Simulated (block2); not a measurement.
# BrCl (bromine chloride): DMRG/ANO-RCC-MB

What is the vertical singlet–triplet gap of BrCl (bromine chloride) at DMRG/ANO-RCC-MB? 

Program for the calculation: block2 0.5.4.

**What is known from experiment.**

The values below refer to the gaseous diatomic molecule and come from reference works.

Microwave spectroscopy gives an equilibrium bond length r_e of 2.136091 ± 0.000021 Å [4]. Other compiled bond lengths are 2.138 Å [6] and 2.14 Å, the latter resting mainly on molecular spectroscopy [5]. Because r_e refers to the minimum of the potential curve, it can be compared directly with a calculated minimum, without a vibrational correction.

The energy for dissociation into gaseous Br and Cl atoms is listed as 51.5 kcal/mol at 298 K [1]. Compiled bond energies are 51.5 kcal/mol [2] and 52.1 kcal/mol [3]. The formation enthalpy at 298 K, combined with the well-known enthalpies of the atoms, leads to slightly more than 52 kcal/mol, which favours the higher figure at that temperature. A static calculation without spin–orbit coupling should give a larger well depth. Fine structure of the separated atoms, chiefly bromine, lowers the measured energy by about 4 kcal/mol, and zero-point motion lowers it by a further 0.6 kcal/mol or so. Thermal enthalpy at 298 K restores about 0.7 kcal/mol.

The standard enthalpy of formation of the gas is 14.6 kJ/mol [7], also given as 3.50 kcal/mol at 298 K [8]. At 0 K it is 5.28 kcal/mol [9]. The two temperatures involve different reference states, since bromine is liquid at 298 K and crystalline at 0 K.

The electric dipole moment has a magnitude of 0.52 D [10].

The nuclear quadrupole coupling constant eQq/h of ³⁵Cl, from hyperfine structure in the microwave rotational spectrum, is −103.6 MHz [12]; a 1955 compilation gives the same magnitude [11]. This is an early value, and later microwave work puts the magnitude roughly 1 % lower. For ⁷⁹Br the magnitude is 876.8 MHz [11].

Sources

[1] a printed reference work, on bond dissociation energies of gaseous molecules
[2] a printed reference work, on lone pairs, electronegativity and diatomic bond energies
[3] a printed reference work, on bond properties of heteronuclear diatomic molecules
[4] a printed reference work, on nuclear moments and diatomic microwave bond lengths
[5] a printed reference work, on bond energies and bond lengths of simple molecules
[6] a printed reference work, on bond force constants and lengths of diatomic molecules
[7] a printed reference work, on standard thermodynamic properties of inorganic substances
[8] a printed reference work, on thermodynamic properties of gaseous interhalogen compounds
[9] a printed reference work, on thermochemical properties of bromine and cadmium compounds
[10] a printed reference work, on molecular shape, bond polarity and dipole moments
[11] a printed reference work, on nuclear quadrupole coupling in diatomic halides
[12] a printed reference work, on nuclear quadrupole coupling constants and chemical bonding

This is context; the session makes no direct comparison.

**1. Starting point**

BrCl has 2 atoms, charge 0, and is taken as a singlet. As SMILES, `ClBr`. The bond length is the measured one.

Bond lengths: Cl1–Br2 2.136 Å.

**2. The energy at DMRG/ANO-RCC-MB**

The input, run_dmrg.py:

```python
import numpy as np
from pyscf import cc, dft, gto, lo, mcscf, mp, scf
from pyblock2._pyscf.ao2mo import integrals as itg
from pyblock2.driver.core import DMRGDriver, SymmetryTypes

mol = gto.M(atom="""
Cl     0.00000000     0.00000000     0.00000000
Br     0.00000000     0.00000000     4.03657783
""", basis="ano-rcc-mb", unit="bohr", spin=0, verbose=4)
print("nao                     : %d" % (mol.nao))
mf = scf.RHF(mol)
mf.conv_tol = 1e-10
mf.max_cycle = 200
mf.kernel()
if not mf.converged:
    mf = mf.newton().run(mf.mo_coeff, mf.mo_occ)
print(f"E(SCF)                  : {mf.e_tot:.10f}")
ref = mf
pt = mp.MP2(ref, frozen=14).run()
mycc = cc.CCSD(ref, frozen=14)
mycc.max_cycle = 150
mycc.kernel()
print("MP2 total energy        : %.10f" % (pt.e_tot))
if mycc.converged:
    print("E(CCSD)                 : %.10f" % (mycc.e_tot))
    print("E(CCSD(T))              : %.10f" % (mycc.e_tot + mycc.ccsd_t()))
    print("T1                      : %.4f" % (mycc.get_t1_diagnostic()))
ks = dft.RKS(mol, xc="lda,vwn5").set(conv_tol=1e-9, verbose=3).run()
if ks.converged:
    print(f"E(SVWN5)                : {ks.e_tot:.8f}")
ks = dft.RKS(mol, xc="r2scan").set(conv_tol=1e-9, verbose=3).run()
if ks.converged:
    print("E(r2SCAN)               : %.8f" % (ks.e_tot))
ks = dft.RKS(mol, xc="pbe").set(conv_tol=1e-9, verbose=3).run()
if ks.converged:
    print("E(PBE)                  : %.8f" % (ks.e_tot))
mo = mf.mo_coeff.copy()
for a, b in ((14, 26), (26, 27)):
    if b - a > 1:
        mo[:, a:b] = lo.Boys(mol, mo[:, a:b]).kernel()
mf.mo_coeff = mo
ncas, n_elec, spin, ecore, h1e, g2e, orb_sym = itg.get_rhf_integrals(mf, ncore=14, ncas=13, pg_symm=False, g2e_symm=1)
dmrg = DMRGDriver(scratch="./tmp", symm_type=SymmetryTypes.SU2, stack_mem=1500 << 20, n_threads=1)
idx = dmrg.orbital_reordering(h1e, g2e, method="fiedler")
print("orbital order:", idx.tolist())
h1e = h1e[np.ix_(idx, idx)]
g2e = g2e[np.ix_(idx, idx, idx, idx)]
orb_sym = np.array(orb_sym)[idx]
dmrg.initialize_system(n_sites=ncas, n_elec=n_elec, spin=spin, orb_sym=orb_sym)
mpo = dmrg.get_qc_mpo(h1e=h1e, g2e=g2e, ecore=ecore, iprint=0)
occs = np.array([1.8] * 12 + [0.2] * 1)[idx]
psi = dmrg.get_random_mps(tag="GS", bond_dim=12, nroots=1, occs=occs)
bond_dims = [12] * 2 + [25] * 3 + [50] * 4 + [100] * 3
noises = [0.001] * 2 + [0.0001] * 3 + [0.0001] * 4 + [1e-05] * 3 + [0]
thrds = [1e-08] * 12
e = dmrg.dmrg(mpo, psi, n_sweeps=18, tol=1e-07, bond_dims=bond_dims, noises=noises, thrds=thrds, iprint=1)
ms, dws, es = dmrg.get_dmrg_results()
print("discarded weight        : %.3e" % (dws[-1]))
print(f"E(final)                : {e:.10f}")
ci = mcscf.CASCI(mf, 13, (12, 12))
ci.fix_spin_(ss=0)
ci.fcisolver.conv_tol = 1e-10
ci.fcisolver.max_cycle = 200
ci.kernel()
print("exact diagonalisation   : %.10f" % (ci.e_tot))
```

Started as:

```
python run_dmrg.py
```

Log:

```text
[INPUT] verbose = 4
[INPUT] num. atoms = 2
[INPUT] num. electrons = 52
[INPUT] charge = 0
[INPUT] spin (= nelec alpha-beta = 2S) = 0
[INPUT] symmetry False subgroup None
[INPUT] Mole.unit = bohr
[INPUT] Symbol           X                Y                Z      unit          X                Y                Z       unit  Magmom
[INPUT]  1 Cl     0.000000000000   0.000000000000   0.000000000000 AA    0.000000000000   0.000000000000   0.000000000000 Bohr   0.0
[INPUT]  2 Br     0.000000000000   0.000000000000   2.136064997741 AA    0.000000000000   0.000000000000   4.036577830000 Bohr   0.0

nuclear repulsion = 147.402087872043
number of shells = 5
number of NR pGTOs = 179
number of NR cGTOs = 27
basis = ano-rcc-mb
ecp = {}
CPU time:         0.90
nao                     : 27

******** <class 'pyscf.scf.hf.RHF'> ********
method = RHF
initial guess = minao
damping factor = 0
level_shift factor = 0
DIIS = <class 'pyscf.scf.diis.CDIIS'>
diis_start_cycle = 1
diis_space = 8
diis_damp = 0
SCF conv_tol = 1e-10
SCF conv_tol_grad = None
SCF max_cycles = 200
direct_scf = True
direct_scf_tol = 1e-13
chkfile to save SCF result = tmpc2ys1wt8
max_memory 1800 MB (current use 122 MB)
Set gradient conv threshold to 1e-05
Initial guess from minao.
init E= -3009.62882439516
  HOMO = -0.328765966791084  LUMO = -0.0952694481257861  gap/eV = 6.35376
[... 13 lines left out ...]
converged SCF energy = -3009.4609729374
[... 23 lines left out ...]
Init t2, MP2 energy = -3009.47720071638  E_corr(MP2) -0.0162277789817276
[... 10 lines left out ...]
CCSD converged
[... 1 line left out ...]
MP2 total energy        : -3009.4772007164
[... 13 lines left out ...]
converged SCF energy = -3006.76449309131
[... 10 lines left out ...]
converged SCF energy = -3011.94134846068
[... 10 lines left out ...]
converged SCF energy = -3011.46638473221
[... 41 lines left out ...]
Sweep =    4 | Direction =  forward | Bond dimension =   25 | Noise =  1.00e-04 | Dav threshold =  1.00e-08
Time elapsed =      0.718 | E =   -3009.4855915656 | DE = 2.56e-13 | DW = 1.84956e-21

Sweep =    5 | Direction = backward | Bond dimension =   50 | Noise =  1.00e-04 | Dav threshold =  1.00e-08
Time elapsed =      0.869 | E =   -3009.4855915656 | DE = 0.00e+00 | DW = 1.22167e-20

Sweep =    6 | Direction =  forward | Bond dimension =   50 | Noise =  1.00e-04 | Dav threshold =  1.00e-08
Time elapsed =      1.023 | E =   -3009.4855915656 | DE = -1.42e-13 | DW = 1.04867e-20

Sweep =    7 | Direction = backward | Bond dimension =   50 | Noise =  1.00e-04 | Dav threshold =  1.00e-08
Time elapsed =      1.173 | E =   -3009.4855915656 | DE = 8.53e-14 | DW = 1.48141e-20

Sweep =    8 | Direction =  forward | Bond dimension =   50 | Noise =  1.00e-04 | Dav threshold =  1.00e-08
Time elapsed =      1.328 | E =   -3009.4855915656 | DE = -1.14e-13 | DW = 1.82149e-21

Sweep =    9 | Direction = backward | Bond dimension =  100 | Noise =  1.00e-05 | Dav threshold =  1.00e-08
Time elapsed =      1.477 | E =   -3009.4855915656 | DE = -2.84e-14 | DW = 1.00022e-20

Sweep =   10 | Direction =  forward | Bond dimension =  100 | Noise =  1.00e-05 | Dav threshold =  1.00e-08
Time elapsed =      1.629 | E =   -3009.4855915656 | DE = 1.14e-13 | DW = 9.76033e-21

Sweep =   11 | Direction = backward | Bond dimension =  100 | Noise =  1.00e-05 | Dav threshold =  1.00e-08
Time elapsed =      1.778 | E =   -3009.4855915656 | DE = 0.00e+00 | DW = 3.52261e-21

Sweep =   12 | Direction =  forward | Bond dimension =  100 | Noise =  0.00e+00 | Dav threshold =  1.00e-08
Time elapsed =      1.914 | E =   -3009.4855915656 | DE = -1.42e-13 | DW = 8.30249e-21

discarded weight        : 8.302e-21
E(final)                : -3009.4855915656

******** <class 'pyscf.mcscf.casci.CASCI'> ********
CAS (12e+12e, 13o), ncore = 14, nvir = 0
natorb = False
canonicalization = True
sorting_mo_energy = False
max_memory 1800 MB (current use 270 MB)
******** <class 'pyscf.fci.addons.SpinPenaltyFCISolver'> ********
max. cycles = 200
conv_tol = 1e-10
davidson only = True
linear dependence = 1e-12
level shift = 0.001
max iter space = 12
max_memory 1800 MB
nroots = 1
pspace_size = 400
spin = None
Density matrix diagonal elements [1.99999732 1.99938356 1.99938356 1.99999997 1.99999997 1.96274627
 1.98823003 1.98886699 1.9991485  1.9991485  1.99933745 1.99933745
 0.06442043]
CASCI converged
CASCI E = -3009.48559156979  E(CI) = -198.924454584692  S^2 = 0.0000000
exact diagonalisation   : -3009.4855915698
```

It took 18 s on 1 thread of Arm Neoverse N1, shared host; peak memory 0.26 GiB.

**3. The triplet: the energy at DMRG/ANO-RCC-MB**

The input, mol.xyz:

```xyz
2
BrCl
Cl     0.000000     0.000000     0.000000
Br     0.000000     0.000000     2.136065
```

The input, run_dmrg.py:

```python
import numpy as np
from pyscf import dft, gto, mcscf, mp, scf
from pyblock2._pyscf.ao2mo import integrals as itg
from pyblock2.driver.core import DMRGDriver, SymmetryTypes

mol = gto.M(atom="mol.xyz", basis="ano-rcc-mb", charge=0, spin=2, verbose=3)
print("basis functions = %d" % (mol.nao))
mf = scf.ROHF(mol)
mf.conv_tol = 1e-10
mf.max_cycle = 200
mf.kernel()
if not mf.converged:
    mf = mf.newton().run(mf.mo_coeff, mf.mo_occ)
print(f"E(SCF) = {mf.e_tot:.10f}")
# a few density functionals on the same geometry and basis
ks = dft.UKS(mol, xc="lda,vwn5").set(conv_tol=1e-9, verbose=3).run(mf.make_rdm1())
if ks.converged:
    print(f"E(SVWN5) = {ks.e_tot:.8f}")
ks = dft.UKS(mol, xc="r2scan").set(conv_tol=1e-9, verbose=3).run(mf.make_rdm1())
if ks.converged:
    print("E(r2SCAN) = %.8f" % (ks.e_tot))
ks = dft.UKS(mol, xc="pbe").set(conv_tol=1e-9, verbose=3).run(mf.make_rdm1())
if ks.converged:
    print(f"E(PBE) = {ks.e_tot:.8f}")
# rotate to MP2 natural orbitals
occ_no, mo = mcscf.addons.make_natural_orbitals(mp.MP2(mf.to_uhf(), frozen=14).run())
mf.mo_coeff = mo
ncas, n_elec, spin, ecore, h1e, g2e, orb_sym = itg.get_rhf_integrals(mf, ncore=14, ncas=13, pg_symm=False, g2e_symm=1)
driver = DMRGDriver(scratch="./tmp", symm_type=SymmetryTypes.SU2, stack_mem=1500 << 20, n_threads=1)
# orbital ordering
idx = driver.orbital_reordering(h1e, g2e, method="fiedler")
print("orbital order:", idx.tolist())
h1e = h1e[np.ix_(idx, idx)]
g2e = g2e[np.ix_(idx, idx, idx, idx)]
orb_sym = np.array(orb_sym)[idx]
driver.initialize_system(n_sites=ncas, n_elec=n_elec, spin=spin, orb_sym=orb_sym)
mpo = driver.get_qc_mpo(h1e=h1e, g2e=g2e, ecore=ecore, iprint=1)
ket = driver.get_random_mps(tag="GS", bond_dim=75, nroots=1)
bond_dims = [75] * 2 + [150] * 2
noises = [0.0001] * 2 + [1e-05] * 2 + [0]
thrds = [1e-08] * 4
e = driver.dmrg(mpo, ket, n_sweeps=10, tol=1e-07, bond_dims=bond_dims, noises=noises, thrds=thrds, iprint=1)
ms, dws, es = driver.get_dmrg_results()
print("DW = %.3e" % (dws[-1]))
print("final energy = %.10f" % (e))
dm1 = driver.get_1pdm(ket)
print("natural occupations =", np.round(np.linalg.eigvalsh(dm1)[::-1], 5).tolist())
c_act = mf.mo_coeff[:, 14:27][:, idx]
dm_ao = c_act @ dm1 @ c_act.T + 2 * mf.mo_coeff[:, :14] @ mf.mo_coeff[:, :14].T
print("dipole moment (debye) =", np.round(scf.hf.dip_moment(mol, dm_ao, verbose=0), 4).tolist())
print(f"max block entropy = {max(driver.get_bipartite_entanglement(ket)):.4f}")
# exact diagonalisation in the same space
ci = mcscf.CASCI(mf, 13, (13, 11))
ci.fix_spin_(ss=2)
ci.fcisolver.conv_tol = 1e-10
ci.fcisolver.max_cycle = 200
ci.kernel()
print(f"exact diagonalisation = {ci.e_tot:.10f}")
```

Started as:

```
python run_dmrg.py
```

Log:

```text
basis functions = 27
converged SCF energy = -3009.3588080914
E(SCF) = -3009.3588080914
SCF not converged.
SCF energy = -3006.67615068247 after 50 cycles  <S^2> = 2  2S+1 = 3
converged SCF energy = -3011.85143246008  <S^2> = 2  2S+1 = 3
E(r2SCAN) = -3011.85143246
SCF not converged.
SCF energy = -3011.37809391079 after 50 cycles  <S^2> = 2  2S+1 = 3
E(UMP2) = -3009.36529569539  E_corr = -0.0064876039883333
E(SCS-UMP2) = -3009.36097062606  E_corr = -0.00216253466277777
orbital order: [10, 12, 9, 11, 3, 8, 0, 1, 2, 4, 5, 6, 7]
integral symmetrize error =  0.0
integral cutoff error =  0.0
mpo terms =      16571

Build MPO | Nsites =    13 | Nterms =      16571 | Algorithm = FastBIP | Cutoff = 1.00e-20
 Site =     0 /    13 .. Mmpo =    14 DW = 0.00e+00 NNZ =       14 SPT = 0.0000 Tmvc = 0.001 T = 0.004
 Site =     1 /    13 .. Mmpo =    48 DW = 0.00e+00 NNZ =      230 SPT = 0.6577 Tmvc = 0.002 T = 0.006
 Site =     2 /    13 .. Mmpo =    70 DW = 0.00e+00 NNZ =      463 SPT = 0.8622 Tmvc = 0.002 T = 0.007
 Site =     3 /    13 .. Mmpo =   100 DW = 0.00e+00 NNZ =      800 SPT = 0.8857 Tmvc = 0.002 T = 0.008
 Site =     4 /    13 .. Mmpo =   138 DW = 0.00e+00 NNZ =     1165 SPT = 0.9156 Tmvc = 0.002 T = 0.009
 Site =     5 /    13 .. Mmpo =   184 DW = 0.00e+00 NNZ =     1541 SPT = 0.9393 Tmvc = 0.002 T = 0.009
 Site =     6 /    13 .. Mmpo =   184 DW = 0.00e+00 NNZ =     7472 SPT = 0.7793 Tmvc = 0.002 T = 0.018
 Site =     7 /    13 .. Mmpo =   138 DW = 0.00e+00 NNZ =     1538 SPT = 0.9394 Tmvc = 0.001 T = 0.006
 Site =     8 /    13 .. Mmpo =   100 DW = 0.00e+00 NNZ =     1173 SPT = 0.9150 Tmvc = 0.001 T = 0.004
 Site =     9 /    13 .. Mmpo =    70 DW = 0.00e+00 NNZ =      795 SPT = 0.8864 Tmvc = 0.000 T = 0.003
 Site =    10 /    13 .. Mmpo =    48 DW = 0.00e+00 NNZ =      469 SPT = 0.8604 Tmvc = 0.000 T = 0.002
 Site =    11 /    13 .. Mmpo =    14 DW = 0.00e+00 NNZ =      232 SPT = 0.6548 Tmvc = 0.000 T = 0.001
 Site =    12 /    13 .. Mmpo =     1 DW = 0.00e+00 NNZ =       14 SPT = 0.0000 Tmvc = 0.000 T = 0.000
Ttotal =      0.075 Tmvc-total = 0.016 MPO bond dimension =   184 MaxDW = 0.00e+00
NNZ =        15906 SIZE =       134332 SPT = 0.8816

Rank =     0 Ttotal =      0.077 MPO method = FastBipartite bond dimension =     184 NNZ =        15906 SIZE =       134332 SPT = 0.8816

Sweep =    0 | Direction =  forward | Bond dimension =   75 | Noise =  1.00e-04 | Dav threshold =  1.00e-08
Time elapsed =      1.035 | E =   -3009.3751686355 | DW = 5.55744e-22

Sweep =    1 | Direction = backward | Bond dimension =   75 | Noise =  1.00e-04 | Dav threshold =  1.00e-08
Time elapsed =      1.209 | E =   -3009.3751689883 | DE = -3.53e-07 | DW = 5.35724e-21

Sweep =    2 | Direction =  forward | Bond dimension =  150 | Noise =  1.00e-05 | Dav threshold =  1.00e-08
Time elapsed =      1.393 | E =   -3009.3751689883 | DE = -3.41e-13 | DW = 4.41391e-21

Sweep =    3 | Direction = backward | Bond dimension =  150 | Noise =  1.00e-05 | Dav threshold =  1.00e-08
Time elapsed =      1.578 | E =   -3009.3751689883 | DE = 2.27e-13 | DW = 5.43012e-22

Sweep =    4 | Direction =  forward | Bond dimension =  150 | Noise =  0.00e+00 | Dav threshold =  1.00e-08
Time elapsed =      1.744 | E =   -3009.3751689883 | DE = -2.27e-13 | DW = 4.23517e-22

DW = 4.235e-22
final energy = -3009.3751689883
natural occupations = [2.0, 2.0, 2.0, 2.0, 2.0, 2.0, 2.0, 2.0, 2.0, 1.96308, 1.96308, 1.03692, 1.03692]
dipole moment (debye) = [0.0, -0.0, 0.8253]
max block entropy = 0.2832
CASCI E = -3009.37516898894  E(CI) = -519.921504387653  S^2 = 2.0000000
exact diagonalisation = -3009.3751689889
```

Run time: 36 s. Hardware: 1 thread of Arm Neoverse N1, shared host; peak memory 0.27 GiB.

**4. Outcome**

Level: DMRG/ANO-RCC-MB, 14 core orbitals frozen.

```
                                                        quantity           value
                            run 1, DMRG/ANO-RCC-MB: total energy  -3009.48559 Eh
          run 1, DMRG/ANO-RCC-MB: T1 diagnostic of the CCSD step           0.003
                                           triplet: total energy  -3009.37517 Eh
triplet: dipole moment (of the density that the program reports)          0.83 D
                vertical energy of the triplet above the singlet        3.005 eV
```

**Reading.** At this shape the triplet lies 3.00 eV (290 kJ/mol) above the singlet. In a minimal basis such a difference can be off by several eV, whatever the method. The basis (run 1, DMRG/ANO-RCC-MB) was made for a relativistic Hamiltonian, but the run is non-relativistic. The basis (triplet) was made for a relativistic Hamiltonian, but the run is non-relativistic.
